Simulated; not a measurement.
# SiH3 (silyl radical): USVWN5/3-21G

Aim: the energy change on altering one bond length of SiH3 (silyl radical) at USVWN5/3-21G, from 2 runs. 

The results are computed with an electronic-structure code.

53 further runs of the same task are left out: 53 set aside as unsound or not needed.

**What is known from experiment.**

The silyl radical is a pyramid of $C_{3v}$ symmetry with three Si–H bonds and an unpaired electron in a silicon orbital of mixed 3s and 3p character; the values below are compiled ones from reference works. The 3p part of that orbital appears in ESR of the radical isolated in krypton, where the $^{29}\mathrm{Si}$ anisotropic coupling constant $B$ has a magnitude of $24$ G [5]. The isotropic $^{1}\mathrm{H}$ coupling of the matrix-trapped radical is $8.1$ G [6]. In krypton the radical rotates, and the observed $g_\perp = 2.005$ and $g_\parallel = 2.007$ [5] are motional averages, not the principal values of a fixed molecule.

The pyramid inverts through a planar form, and its umbrella mode $\nu_2$ ($A_1$) lies at $727.9\ \mathrm{cm^{-1}}$ in the gas [4]. This is an anharmonic interval in a double-well potential, so a harmonic frequency computed at the pyramidal minimum should lie above it.

For the energy of the bonds, the enthalpy of formation of the gas at $298$ K is given as $205.4 \pm 13$ kJ/mol [1] and as $200.4 \pm 2.5$ kJ/mol [2], which agree within their uncertainties. The $\mathrm{H_2Si{-}H}$ dissociation energy is listed as $268$ kJ/mol [3], which is low against the usual value of about $290$ kJ/mol and is doubtful as a benchmark. Adding an electron to the half-filled orbital releases $1.406$ eV, the electron affinity [3].

Sources

[1] a printed reference work, on heats of formation of free radicals
[2] a printed reference work, on enthalpies of formation of free radicals
[3] a printed reference work, on structure and properties of AH3 type molecules
[4] a printed reference work, on vibrational frequencies of pyramidal XH3 molecules
[5] a printed reference work, on ESR of matrix-isolated Group IV hydride radicals
[6] a printed reference work, on EPR hyperfine couplings of small inorganic radicals

This is context; the session makes no direct comparison.

### Step 1. The molecule

SiH3: 4 atoms, total charge 0, spin state doublet. As SMILES, `[SiH3]`. Geometry: relaxed at PBE0-D4/def2-TZVP.

Bond lengths: Si1–H2 1.486 Å, Si1–H3 1.486 Å, Si1–H4 1.486 Å. Angles: H2–Si1–H3 111.2°, H2–Si1–H4 111.2°, H3–Si1–H4 111.2°.

### Step 2. A single-point energy at USVWN5/3-21G

Input file job.yaml:

```yaml
crystal:
  periodic: [false, false, false]
  atoms:
    - {symbol: Si, position_ang: [0.293780, -0.026900, -0.164030]}
    - {symbol: H, position_ang: [0.559150, 0.665300, 1.123900]}
    - {symbol: H, position_ang: [-0.224040, -1.401650, 0.060130]}
    - {symbol: H, position_ang: [-0.628890, 0.763250, -1.019990]}
basis:
  gaussian: {orbitals: 3-21G.json}
magnetization: {spin_polarized: true, initial_magnetization: 1}
accuracy: high
hamiltonian: {xc: {name: SVWN5}}
```

The basis set 3-21G is read from a file made from the Basis Set Exchange's data (not shown).

On the command line:

```bash
$ dft run job.yaml --threads 1 --pin off --max-ram 3480MiB --events-out events.jsonl --progress --plain --runs-dir runs
```

Log:

```text
Warning: RAYON_NUM_THREADS=1 ignored (pool sized by the plan → 1); use --threads N
Functional definition: SVWN5
  name "SVWN5"
  exchange = slater_x
  correlation = vwn5_c
377 factors; integrals over basis functions are off by at most 3.0e-9 eV
mean field evaluation 1: about -7849.7473 eV, gradient 5.1e0 eV
mean field evaluation 2: about -7849.9547 eV, gradient 2.1e0 eV
mean field evaluation 4: about -7849.9888 eV, gradient 9.5e-2 eV
mean field evaluation 8: about -7849.9767 eV, gradient 3.7e-4 eV
mean field evaluation 16: about -7849.9767 eV, gradient 2.3e-8 eV
mean field -7849.97673088 eV, -288.4813239545 hartree, gradient 2.3e-8 eV, S^2 0.751172; 0 other end points of the search recorded, 0 dependent functions left out
reference -7849.97673324 eV, -288.4813240414 hartree; 9, 8 occupied and 10, 11 virtual orbitals, 377 factors
Total energy: -7849.97673324 eV, -288.4813240414 hartree
```

It took 0.64 s on 1 thread of Arm Neoverse V1, shared host; peak memory 0.093 GiB.

### Step 3. The distorted shape

Input file molecule.yaml:

```yaml
basis:
  gaussian: {orbitals: 3-21G.json}
crystal:
  periodic: [false, false, false]
  atoms:
    - {symbol: Si, position_ang: [0.227429, -0.199971, -0.486052]}
    - {symbol: H, position_ang: [0.559150, 0.665300, 1.123900]}
    - {symbol: H, position_ang: [-0.290391, -1.574721, -0.261892]}
    - {symbol: H, position_ang: [-0.695241, 0.590179, -1.342012]}
magnetization: {spin_polarized: true, initial_magnetization: 1}
hamiltonian: {xc: {name: SVWN5}}
accuracy: high
```

The basis set 3-21G is read from a file made from the Basis Set Exchange's data (not shown).

On the command line:

```bash
$ dft run molecule.yaml --threads 1 --pin off --max-ram 3480MiB --events-out events.jsonl --progress --plain --runs-dir runs
```

Log:

```text
Warning: RAYON_NUM_THREADS=1 ignored (pool sized by the plan → 1); use --threads N
[... 4 set-up lines as earlier in the session ...]
376 factors; integrals over basis functions are off by at most 2.8e-9 eV
mean field evaluation 1: about -7849.2125 eV, gradient 4.4e0 eV
mean field evaluation 2: about -7849.3411 eV, gradient 2.4e0 eV
mean field evaluation 4: about -7849.3971 eV, gradient 1.1e-1 eV
mean field evaluation 8: about -7849.3864 eV, gradient 1.9e-3 eV
mean field evaluation 16: about -7849.3864 eV, gradient 2.5e-7 eV
mean field -7849.38640535 eV, -288.4596298914 hartree, gradient 7.2e-8 eV, S^2 0.751279; 0 other end points of the search recorded, 0 dependent functions left out
reference -7849.38640769 eV, -288.4596299774 hartree; 9, 8 occupied and 10, 11 virtual orbitals, 376 factors
Total energy: -7849.38640769 eV, -288.4596299774 hartree
```

It took 0.7 s on 1 thread of Arm Neoverse V1, shared host; peak memory 0.094 GiB.

### Step 4. Summary of results

Level: USVWN5/3-21G.

| quantity | value |
| --- | --- |
| first shape: total energy | -288.48132 Eh |
| first shape: ⟨S²⟩ | 0.751 |
| distorted shape: total energy | -288.45963 Eh |
| distorted shape: ⟨S²⟩ | 0.751 |
| energy change with the Si1–H2 bond stretched from 1.486 to 1.858 Å | 0.590 eV |

In words: With the Si1–H2 bond stretched from 1.486 to 1.858 Å the energy rises by 0.59 eV (13.6 kcal/mol). The first shape isn't relaxed at this level, so the change isn't measured from a minimum.
